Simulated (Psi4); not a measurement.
# GeF2 (SMILES [F][Ge][F]): DSD-PBEP86/def2-TZVPP (density fitting for correlation)

Aim: the energy change on altering one bond length of GeF2 at DSD-PBEP86/def2-TZVPP (density fitting for correlation), from 2 runs. 

Program for the calculation: Psi4 1.11.

**What is known from experiment.**

Gas-phase and matrix data for the germanium difluoride molecule, GeF₂

All values here are compiled in reference works and describe the single GeF₂ molecule, not the solid difluoride. The structure is the best established part. Microwave spectroscopy of the gas gives an equilibrium Ge–F bond length of 1.7321 Å [3] and an equilibrium F–Ge–F angle of 97.17° [3] or 97.15° [4]. Being equilibrium parameters, they can be set directly beside a computed energy minimum. The electric dipole moment of the gas-phase molecule is 2.61 D [2].

The electronic origin T₀₀ of the lowest-lying ³B₁ state, measured from the ¹A₁ ground state by electronic spectroscopy of the gas, is 30582.7 cm⁻¹ [5]. It connects the vibrational ground levels of the two states and is neither a vertical excitation energy nor a difference between potential minima.

For the molecule held in a matrix, two sets of stretching wavenumbers are compiled. One places the symmetric stretch ν₁ at 692 cm⁻¹ and the antisymmetric stretch ν₃ at 663 cm⁻¹ [6]; the other has 685 and 655 cm⁻¹ [7]. The sets differ by 7 to 8 cm⁻¹, but in both the symmetric stretch is the higher of the two. The bend ν₂ is given as 263 cm⁻¹ [7], a value that may come from gas-phase work rather than from a matrix. Anharmonicity lowers the observed stretching fundamentals by roughly 1% relative to computed harmonic wavenumbers.

The enthalpy of formation of the gas from the elements at 298 K is −574 ± 20 kJ/mol [1]. An uncertainty of that size, about 0.2 eV per molecule, allows only a coarse check on computed energies.

Sources

[1] a printed reference work, on enthalpies of formation of free radicals
[2] a printed reference work, on electric dipole moments of small molecules
[3] a printed reference work, on gas-phase molecular structures, bond lengths and angles
[4] a printed reference work, on gas-phase structures of small inorganic molecules
[5] a printed reference work, on spectroscopy of triatomic heavy carbene analogs
[6] a printed reference work, on vibrational frequencies of triatomic metal halide molecules
[7] a printed reference work, on vibrational frequencies of triatomic metal halides

The runs below aren't set against these values.

## (1) The structure to begin with

The species is GeF2 (3 atoms), meant as a singlet with charge 0. As SMILES, `[F][Ge][F]`. The coordinates come from a PBE0-D4/def2-TZVP relaxation.

Bond lengths: F1–Ge2 1.745 Å, Ge2–F3 1.745 Å. Angles: F1–Ge2–F3 97.2°.

## (2) A single-point energy at DSD-PBEP86/def2-TZVPP (density fitting for correlation)

f2ge.xyz reads:

```xyz
3
F2Ge
F     -0.675900    -1.101800    -0.497500
Ge     0.637500    -0.295200     0.320200
F      0.027600     1.332100     0.164100
```

run_ase.py reads:

```python
import numpy as np
from ase.calculators.psi4 import Psi4
from ase.io import read

mol = read('f2ge.xyz')
calc = Psi4(atoms=mol, method='dsd-pbep86', basis='def2-TZVPP', memory='1600MB', num_threads=1, charge=0, multiplicity=1, label='calc')
calc.psi4.set_options({'puream': True, 'e_convergence': 1e-09, 'd_convergence': 1e-08, 'scf_type': 'pk', 'dft_radial_points': 99, 'dft_spherical_points': 590, 'num_frozen_docc': 11})
mol.calc = calc

print(f'energy: {mol.get_potential_energy():.6f} eV')
```

Command:

```
$ python run_ase.py
```

calc.dat, cut to the lines that bear on the results:

```text
[...]
  Running in c1 symmetry.
[...]
  Nuclear repulsion =  191.062717603408345
[...]
  Multiplicity = 1
[...]
  Nalpha       = 25
  Nbeta        = 25
[...]
    Number of basis functions: 110
[...]
   @RKS iter   1: -2274.38679024281510   -3.39614e+00   2.43339e-02 DIIS/ADIIS
[...]
   @RKS iter  11: -2275.41983651832879   -1.36424e-12   7.04679e-09 DIIS
[...]
    Orbital Energies [Eh]
    ---------------------
    Doubly Occupied:
       1A   -403.032387     2A    -51.379445     3A    -45.611660
       4A    -45.609938     5A    -45.609174     6A    -25.708485
       7A    -25.708468     8A     -6.917264     9A     -4.960745
      10A     -4.955725    11A     -4.952715    12A     -1.564737
      13A     -1.561351    14A     -1.553107    15A     -1.549534
      16A     -1.544748    17A     -1.423863    18A     -1.395861
      19A     -0.691616    20A     -0.597879    21A     -0.579858
      22A     -0.572711    23A     -0.549336    24A     -0.539227
      25A     -0.398701
[...]
  @RKS Final Energy: -2275.41983651832879
   => Energetics <=
    Nuclear Repulsion Energy =            191.0627176034083448
    One-Electron Energy =               -3555.0715641282408797
    Two-Electron Energy =                1116.9532838004445239
    DFT Exchange-Correlation Energy =     -28.3642737939404448
    Empirical Dispersion Energy =           0.0000000000000000
    VV10 Nonlocal Energy =                  0.0000000000000000
    Total Energy =                      -2275.4198365183287933
[...]
 Multipole Moments:
 ------------------------------------------------------------------------------------
     Multipole            Electronic (a.u.)      Nuclear  (a.u.)        Total (a.u.)
 ------------------------------------------------------------------------------------
 L = 1.  Multiply by 2.5417464519 to convert [e a0] to [Debye]
 Dipole X            :          2.7358124           -1.8621582            0.8736542
 Dipole Y            :         -1.1675089            0.7946099           -0.3728990
 Dipole Z            :          1.3851781           -0.9428429            0.4423352
 Magnitude           :                                                    1.0478481
[...]
```

The script printed:

```text
energy: -61927.611046 eV
```

Wall time 15 s (1 thread of Intel Xeon Platinum 8259CL at 2.50GHz (Skylake/Cascade Lake), shared host); peak memory 0.59 GiB.

## (3) The distorted shape

f2ge.inp reads:

```
memory 1600 mb

molecule {
  F     -1.64956461    -2.31074199    -1.17192688
  Ge     1.20470040    -0.55784715     0.60509031
  F      0.05215644     2.51730417     0.31010406
  units au
  symmetry c1
  no_reorient
  no_com
}

set globals {
  reference rks
  puream true
  e_convergence 1e-09
  d_convergence 1e-08
  scf_type pk
  dft_radial_points 99
  dft_spherical_points 590
  num_frozen_docc 11
}

energy_value, wavefunction = energy('dsd-pbep86/def2-TZVPP', return_wfn=True)
```

Command:

```
$ psi4 f2ge.inp f2ge.out -n 1
```

f2ge.out, cut to the lines that bear on the results:

```text
[...]
  Running in c1 symmetry.
[...]
  Nuclear repulsion =  178.498649809731148
[...]
  Multiplicity = 1
[...]
  Nalpha       = 25
  Nbeta        = 25
[...]
    Number of basis functions: 110
[...]
   @RKS iter   1: -2274.38116202607034   -3.67696e+00   2.41733e-02 DIIS/ADIIS
[...]
   @RKS iter  11: -2275.39370078993170   -5.95719e-11   7.84693e-09 DIIS
[...]
    Orbital Energies [Eh]
    ---------------------
    Doubly Occupied:
       1A   -403.061837     2A    -51.408034     3A    -45.639950
       4A    -45.638751     5A    -45.637708     6A    -25.727557
       7A    -25.658973     8A     -6.943448     9A     -4.986133
      10A     -4.981213    11A     -4.978623    12A     -1.586725
      13A     -1.578274    14A     -1.577986    15A     -1.575015
      16A     -1.570369    17A     -1.427484    18A     -1.341331
      19A     -0.685508    20A     -0.584860    21A     -0.578165
      22A     -0.548210    23A     -0.496526    24A     -0.495703
      25A     -0.416856
[...]
  @RKS Final Energy: -2275.39370078993170
   => Energetics <=
    Nuclear Repulsion Energy =            178.4986498097311483
    One-Electron Energy =               -3529.5907941551358817
    Two-Electron Energy =                1104.0432305487788653
    DFT Exchange-Correlation Energy =     -28.3447869933056609
    Empirical Dispersion Energy =           0.0000000000000000
    VV10 Nonlocal Energy =                  0.0000000000000000
    Total Energy =                      -2275.3937007899316995
[...]
 Multipole Moments:
 ------------------------------------------------------------------------------------
     Multipole            Electronic (a.u.)      Nuclear  (a.u.)        Total (a.u.)
 ------------------------------------------------------------------------------------
 L = 1.  Multiply by 2.5417464519 to convert [e a0] to [Debye]
 Dipole X            :        -22.7780529           24.1737393            1.3956864
 Dipole Y            :         15.9547519          -15.9920492           -0.0372973
 Dipole Z            :        -10.8374645           11.6064845            0.7690201
 Magnitude           :                                                    1.5939647
[...]
```

It took 16 s on 1 thread of Intel Xeon Platinum 8259CL at 2.50GHz (Skylake/Cascade Lake), shared host; peak memory 0.54 GiB.

## (4) Outcome

Level: DSD-PBEP86/def2-TZVPP (density fitting for correlation), 11 core orbitals frozen.

| quantity | value |
| --- | --- |
| first shape: total energy | -2275.79775 Eh |
| first shape: HOMO energy (SCF part's orbitals) | -10.85 eV |
| first shape: LUMO energy (SCF part's orbitals) | -0.79 eV |
| first shape: HOMO–LUMO gap (SCF part's orbitals) | 10.06 eV |
| distorted shape: total energy | -2275.77586 Eh |
| distorted shape: HOMO energy (SCF part's orbitals) | -11.34 eV |
| distorted shape: LUMO energy (SCF part's orbitals) | -1.37 eV |
| distorted shape: HOMO–LUMO gap (SCF part's orbitals) | 9.98 eV |
| energy change with the F1–Ge2 bond stretched from 1.745 to 2.007 Å | 0.596 eV |

What this shows: With the F1–Ge2 bond stretched from 1.745 to 2.007 Å the energy rises by 0.60 eV (57.5 kJ/mol). The first shape isn't relaxed at this level, so the change isn't measured from a minimum.
